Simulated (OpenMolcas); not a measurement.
# SOF2 (thionyl fluoride): B97-2/ANO-R2 (DKH2)

Aim: the vertical electron affinity of SOF2 (thionyl fluoride) at B97-2/ANO-R2 (DKH2), from 2 runs. 

The results are computed with OpenMolcas 26.06.

**Experimental background.**

Rotational spectroscopy of the gas gives, in the A-reduction, $A = 8614.8$ MHz, $B = 8356.95$ MHz and $C = 4952.94$ MHz, as compiled in a reference work [4]. These constants include vibrational averaging, which usually leaves them a few tenths of a percent below those of the static equilibrium structure. That difference far exceeds the last digits quoted, so a calculation without vibrational corrections should not be judged by them.

The molecule is pyramidal, with sulfur at the apex. Compiled bond lengths are $141.2$ pm for S–O [1] and $1.585 \pm 0.005$ Å for S–F [2]. The F–S–O angle is $106.8^\circ$ [1] and the F–S–F angle $92.8 \pm 1^\circ$ [2]. A rigid molecule built from these four values, with the most abundant isotopes, reproduces the three rotational constants to roughly $0.1\,\%$. This shows that the figures are mutually consistent, but not that they are independent.

The total dipole moment is $1.63$ D, also a compiled value [3]. By symmetry it lies in the mirror plane that contains the S–O bond.

The F 1s binding energy depends most on an outside calibration. Gas-phase photoelectron spectroscopy with Mg K$\alpha$ radiation puts it at $693.6$ eV, on a scale where F 1s of CHF$_3$ lies at $694.4$ eV [5]. Any revision of that reference moves the value equally. A Hartree–Fock orbital energy omits the relaxation around the core hole and so overestimates the binding energy.

Sources

[1] a printed reference work, on bond angles and electron pair repulsion in molecules
[2] a printed reference work, on bond lengths and angles of inorganic molecules
[3] a printed reference work, on dielectric and dipole properties of inorganic substances
[4] a printed reference work, on rotational and centrifugal distortion constants of asymmetric rotors
[5] a printed reference work, on fluorine core-level binding energies from photoelectron spectroscopy

This is context; the session makes no direct comparison.

## 1. The structure to begin with

SOF2: 4 atoms, total charge 0, spin state singlet. As SMILES, `O=S(F)F`. The coordinates come from a PBE0-D4/def2-TZVP relaxation.

Bond lengths: O1–S2 1.419 Å, S2–F3 1.588 Å, S2–F4 1.588 Å. Angles: O1–S2–F3 106.5°, O1–S2–F4 106.4°, F3–S2–F4 93.0°.

## 2. A single-point energy at B97-2/ANO-R2 (DKH2)

job.input

```
* F2OS Kohn-Sham DFT

&GATEWAY
  COORD
  4
  angstrom
  O        0.932400       0.066600      -1.017800
  S       -0.151300      -0.426200      -0.245700
  F       -1.124400       0.804200       0.000400
  F        0.343300      -0.444600       1.263100
  BASIS=ANO-R2
  GROUP=NoSym

&SEWARD
  RELATIVISTIC=R02O02
  EXPERT

&SCF
  KSDFT=HYB_GGA_XC_B97_2
  PRORBITALS=0
```

Started as:

```
$ export MOLCAS_MEM=1860
$ pymolcas job.input > job.log
```

Output:

```text
--- Start Module: gateway ---
[...]
--- Stop Module: gateway /rc=_RC_ALL_IS_WELL_ ---
--- Start Module: seward ---
[...]
 ###    WARNING:  EXPERT option is ON!                                       ###
 ###############################################################################
               SEWARD will generate:
[...]
      Basis functions          138
--- Stop Module: seward /rc=_RC_ALL_IS_WELL_ ---
[...]
--- Start Module: scf ---
[...]
       Convergence after  13 Iterations
[...]
::    Total KS-DFT energy                            -674.4999800336
[...]
      Total spin, S                                     0.0000000000
[...]
      Total electronic charge=   42.000000
      Total            charge=   -0.000000
[...]
      Dipole Moment (debye):
      Origin of the operator (angstrom)=   -0.0554   -0.0666   -0.0015
                   X= -1.1380E+00               Y= -1.2657E+00               Z=  7.0513E-02           Total=  1.7036E+00
      Quadrupole Moment (debye*angstrom):
[...]
--- Stop Module: scf /rc=_RC_ALL_IS_WELL_ ---
[...]
```

Wall time 50 s (1 thread of Arm Neoverse V1, shared host); peak memory 1.1 GiB.

## 3. The doublet anion at the same level

job.input

```
* F2OS Kohn-Sham DFT

&GATEWAY
 Coord
 4
 angstrom
 O        0.932400       0.066600      -1.017800
 S       -0.151300      -0.426200      -0.245700
 F       -1.124400       0.804200       0.000400
 F        0.343300      -0.444600       1.263100
 Basis=ANO-R2
 Group=NoSym

&SEWARD
 Relativistic=R02O02
 Expert

&SCF
 UHF
 Charge=-1
 Spin=2
 KSDFT=HYB_GGA_XC_B97_2
 PrOrbitals=0
```

Started as:

```
$ export MOLCAS_MEM=1860
$ pymolcas job.input > job.log
```

Output:

```text
--- Start Module: gateway ---
[...]
--- Stop Module: gateway /rc=_RC_ALL_IS_WELL_ ---
--- Start Module: seward ---
[...]
 ###    WARNING:  EXPERT option is ON!                                       ###
 ###############################################################################
               SEWARD will generate:
[...]
      Basis functions          138
--- Stop Module: seward /rc=_RC_ALL_IS_WELL_ ---
[...]
--- Start Module: scf ---
[...]
       Convergence after  18 Iterations
[...]
::    Total KS-DFT energy                            -674.4416077582
[...]
      Total spin, S                                     0.5022907456
[...]
      Total electronic charge=   43.000000
      Total            charge=   -1.000000
[...]
      Dipole Moment (debye):
      Origin of the operator (angstrom)=   -0.0554   -0.0666   -0.0015
                   X= -1.0720E+00               Y= -4.1415E-02               Z=  1.2049E+00           Total=  1.6133E+00
      Center of Charge (angstrom)
[...]
--- Stop Module: scf /rc=_RC_ALL_IS_WELL_ ---
[...]
```

It took 69 s on 1 thread of Arm Neoverse V1, shared host; peak memory 1.1 GiB.

## 4. What came out

Level: B97-2/ANO-R2 (DKH2).

| quantity | value |
| --- | --- |
| singlet SOF2: total energy | -674.49998 Eh |
| singlet SOF2: dipole moment | 1.70 D |
| singlet SOF2: HOMO energy | -9.43 eV |
| singlet SOF2: LUMO energy | -1.18 eV |
| singlet SOF2: HOMO–LUMO gap | 8.25 eV |
| doublet anion: total energy | -674.44161 Eh |
| doublet anion: HOMO energy (highest over α and β) | 4.34 eV |
| doublet anion: LUMO energy (lowest over α and β) | 6.52 eV |
| doublet anion: ⟨S²⟩ | 0.755 |
| vertical electron affinity (to the doublet anion) | -1.588 eV |

In words: The anion lies 1.59 eV (37 kcal/mol) above the neutral: the electron isn't bound at this level, and such a value depends on the basis. Without diffuse functions anions come out too high. The HOMO (doublet anion) lies at positive energy, 4.34 eV; only total energies tell whether the electron is bound.
